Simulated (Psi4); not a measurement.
# As2 (SMILES [As]#[As]): PBE/aug-pcseg-1 (sweep point 2)

What is the vertical singlet–triplet gap of As2 at PBE/aug-pcseg-1 (sweep point 2)? 

The results are computed with Psi4 1.11.

**Experimental background.**

The values describe the free arsenic dimer and come from reference works. For the ground state, X ¹Σg⁺, the compiled equilibrium bond length is 2.103 Å [1] and the compiled harmonic frequency ωe is 429.6 cm⁻¹ [1]. Both refer to the minimum of the potential curve, so a computed bond length and harmonic frequency can be set directly beside them.

The dissociation energy is given as 3.96 eV [1], 91 kcal/mol [3] and 91.6 kcal/mol [4], the last being an old compiled value. The three agree to within 1 kcal/mol, but reference works often draw on the same measurements, so this need not be independent confirmation. The energy is that of breaking the whole triple bond, and the separated atoms have to be computed in their spin-polarised quartet ground state.

The first ionisation potential is compiled as 9.69 eV [2]. It is a difference in total energy between cation and molecule, not an orbital energy.

The enthalpy of formation of the gas from the elements is listed as 53.30 kcal/mol at 0 K [5] and 53.1 kcal/mol at 298.15 K [5]. These are old values and later evaluations are lower, so neither is a sound benchmark. The comparison would also test the description of solid arsenic, the reference state, as much as that of the molecule.

Sources

[1] a printed reference work, on molecular orbitals and spectroscopic parameters of dimers
[2] a printed reference work, on ionic radii, ionisation potentials and electron affinities
[3] a printed reference work, on polar covalent bond energies of small molecules
[4] a printed reference work, on covalent bond energies and electronegativity of elements
[5] a printed reference work, on standard thermochemical data for arsenic and barium compounds

The runs below aren't set against these values.

### 1 Starting point

The species is As2 (2 atoms), meant as a singlet with charge 0. SMILES: `[As]#[As]`. The shape comes from GFN2-xTB, which is rough for such elements, and wasn't checked as a minimum.

Bond lengths: As1–As2 2.094 Å.

### 2 The energy at PBE/aug-pcseg-1 (sweep point 2)

job.py

```python
import psi4

psi4.set_memory('1600 MB')
psi4.set_num_threads(1)
psi4.core.set_output_file('run.log', False)

m = psi4.geometry("""
As     0.00000000     0.00000000     0.00000000
As     0.00000000     0.00000000     3.95702981
units bohr
symmetry c1
""")

psi4.set_options(dict(puream=True, scf_type='pk', dft_radial_points=99, dft_spherical_points=590))

e, wfn = psi4.energy("pbe/aug-pcseg-1", return_wfn=True)
print(f'total energy {e:.8f} hartree = {e * 27.211386:.5f} eV')
for k, v in sorted(psi4.core.scalar_variables().items()):
    print(f'{k:45s} {v:18.10f}')
```

Command:

```console
$ python job.py
```

run.log:

```text
[...]
  Running in c1 symmetry.
[...]
  Nuclear repulsion =  275.206418017861722
[...]
  Multiplicity = 1
[...]
  Nalpha       = 33
  Nbeta        = 33
[...]
    Number of basis functions: 72
[...]
   @RKS iter   1: -4469.86623456055167   -5.26555e+00   1.78207e-02 DIIS/ADIIS
[...]
   @RKS iter   7: -4470.61290943941094   -2.71457e-08   4.28078e-08 DIIS
[...]
    Orbital Energies [Eh]
    ---------------------
    Doubly Occupied:
       1A   -424.013734     2A   -424.013693     3A    -53.141141
       4A    -53.141140     5A    -47.553071     6A    -47.553071
       7A    -47.553062     8A    -47.553062     9A    -47.551225
      10A    -47.551194    11A     -6.732972    12A     -6.732803
      13A     -4.858544    14A     -4.858544    15A     -4.858447
      16A     -4.858447    17A     -4.855288    18A     -4.854032
      19A     -1.539074    20A     -1.533556    21A     -1.533556
      22A     -1.533438    23A     -1.533438    24A     -1.532789
      25A     -1.532789    26A     -1.527925    27A     -1.527925
      28A     -1.524028    29A     -0.613889    30A     -0.439766
      31A     -0.254177    32A     -0.245108    33A     -0.245108
[...]
  @RKS Final Energy: -4470.61290943941094
   => Energetics <=
    Nuclear Repulsion Energy =            275.2064180178617221
    One-Electron Energy =               -6777.3735750781879688
    Two-Electron Energy =                2196.9690986832238195
    DFT Exchange-Correlation Energy =    -165.4148510623084860
    Empirical Dispersion Energy =           0.0000000000000000
    VV10 Nonlocal Energy =                  0.0000000000000000
    Total Energy =                      -4470.6129094394109416
[...]
 Multipole Moments:
 ------------------------------------------------------------------------------------
     Multipole            Electronic (a.u.)      Nuclear  (a.u.)        Total (a.u.)
 ------------------------------------------------------------------------------------
 L = 1.  Multiply by 2.5417464519 to convert [e a0] to [Debye]
 Dipole X            :         -0.0000000            0.0000000           -0.0000000
 Dipole Y            :          0.0000000            0.0000000            0.0000000
 Dipole Z            :         -0.0000000            0.0000000           -0.0000000
 Magnitude           :                                                    0.0000000
[...]
```

On the terminal:

```text
total energy -4470.61290944 hartree = -121651.57354 eV
CURRENT ENERGY                                  -4470.6129094394
CURRENT REFERENCE ENERGY                        -4470.6129094394
DD SOLVATION ENERGY                                 0.0000000000
DFT FUNCTIONAL TOTAL ENERGY                     -4470.6129094394
DFT TOTAL ENERGY                                -4470.6129094394
DFT VV10 ENERGY                                     0.0000000000
DFT XC ENERGY                                    -165.4148510623
GRID ELECTRONS ALPHA                               33.0000004818
GRID ELECTRONS BETA                                33.0000004818
GRID ELECTRONS TOTAL                               66.0000009636
NUCLEAR REPULSION ENERGY                          275.2064180179
ONE-ELECTRON ENERGY                             -6777.3735750782
PCM POLARIZATION ENERGY                             0.0000000000
PE ENERGY                                           0.0000000000
SCF ITERATION ENERGY                            -4470.6129094394
SCF ITERATIONS                                      7.0000000000
SCF TOTAL ENERGY                                -4470.6129094394
TWO-ELECTRON ENERGY                              2196.9690986832
XC GRID RADIAL POINTS                              99.0000000000
XC GRID SPHERICAL POINTS                          590.0000000000
XC GRID TOTAL POINTS                           113094.0000000000
```

Wall time 3.9 s (1 thread of Intel Xeon 6975P-C (Granite Rapids), shared host); peak memory 0.47 GiB.

### 3 The triplet, same level

job.py

```python
import psi4

psi4.set_memory('1600 MB')
psi4.set_num_threads(1)
psi4.set_output_file('as2.out', False)

mol = psi4.geometry("""
0 3
As     0.00000000     0.00000000     0.00000000
As     0.00000000     0.00000000     3.95702981
units au
symmetry c1
""")

psi4.set_options({
    'basis': 'aug-pcseg-1',
    'reference': 'uks',
    'puream': True,
    'scf_type': 'pk',
    'dft_radial_points': 99,
    'dft_spherical_points': 590,
    'maxiter': 150,
})

e = psi4.energy('pbe')
print(f'total energy {e:.8f} hartree = {e * 27.211386:.5f} eV')
```

Command:

```console
$ python job.py
```

as2.out:

```text
[...]
  Running in c1 symmetry.
[...]
  Nuclear repulsion =  275.206418017861722
[...]
  Multiplicity = 3
[...]
  Nalpha       = 34
  Nbeta        = 32
[...]
    Number of basis functions: 72
[...]
   @UKS iter   1: -4469.75739653594974   -5.15671e+00   1.78057e-02 DIIS/ADIIS
[...]
   @UKS iter   8: -4470.52147233610140   -3.64751e-07   2.21630e-07 DIIS
[...]
   @S^2 Observed:                2.003914932E+00
[...]
    Orbital Energies [Eh]
    ---------------------
    Alpha Occupied:
       1A   -424.014690     2A   -424.014648     3A    -53.142728
       4A    -53.142727     5A    -47.555324     6A    -47.555315
       7A    -47.554476     8A    -47.554467     9A    -47.552742
      10A    -47.552711    11A     -6.736697    12A     -6.736523
      13A     -4.862970    14A     -4.862870    15A     -4.861668
      16A     -4.861569    17A     -4.859246    18A     -4.857968
      19A     -1.543850    20A     -1.539215    21A     -1.538101
      22A     -1.537956    23A     -1.537468    24A     -1.537421
      25A     -1.537367    26A     -1.533306    27A     -1.531585
      28A     -1.528249    29A     -0.641554    30A     -0.453575
      31A     -0.280719    32A     -0.263408    33A     -0.259843
      34A     -0.156921
[...]
  @UKS Final Energy: -4470.52147233610140
   => Energetics <=
    Nuclear Repulsion Energy =            275.2064180178617221
    One-Electron Energy =               -6777.0493163553446720
    Two-Electron Energy =                2196.7791924865623514
    DFT Exchange-Correlation Energy =    -165.4577664851804002
    Empirical Dispersion Energy =           0.0000000000000000
    VV10 Nonlocal Energy =                  0.0000000000000000
    Total Energy =                      -4470.5214723361013966
[...]
 Multipole Moments:
 ------------------------------------------------------------------------------------
     Multipole            Electronic (a.u.)      Nuclear  (a.u.)        Total (a.u.)
 ------------------------------------------------------------------------------------
 L = 1.  Multiply by 2.5417464519 to convert [e a0] to [Debye]
 Dipole X            :          0.0000000            0.0000000            0.0000000
 Dipole Y            :          0.0000000            0.0000000            0.0000000
 Dipole Z            :          0.0000000            0.0000000            0.0000000
 Magnitude           :                                                    0.0000000
[...]
```

Standard output:

```text
total energy -4470.52147234 hartree = -121649.08541 eV
```

Wall time 4.2 s (1 thread of Intel Xeon 6975P-C (Granite Rapids), shared host); peak memory 0.46 GiB.

### 4 Outcome

Level: PBE/aug-pcseg-1 (sweep point 2).

| quantity | value |
| --- | --- |
| singlet: total energy | -4470.61291 Eh |
| singlet: dipole moment | 0.00 D |
| singlet: HOMO energy | -6.67 eV |
| singlet: LUMO energy | -3.47 eV |
| singlet: HOMO–LUMO gap | 3.20 eV |
| triplet: total energy | -4470.52147 Eh |
| triplet: dipole moment | 0.00 D |
| triplet: HOMO energy (highest over α and β) | -4.27 eV |
| triplet: ⟨S²⟩ | 2.004 |
| vertical energy of the triplet above the singlet | 2.488 eV |

At this shape the triplet lies 2.49 eV (57 kcal/mol) above the singlet.
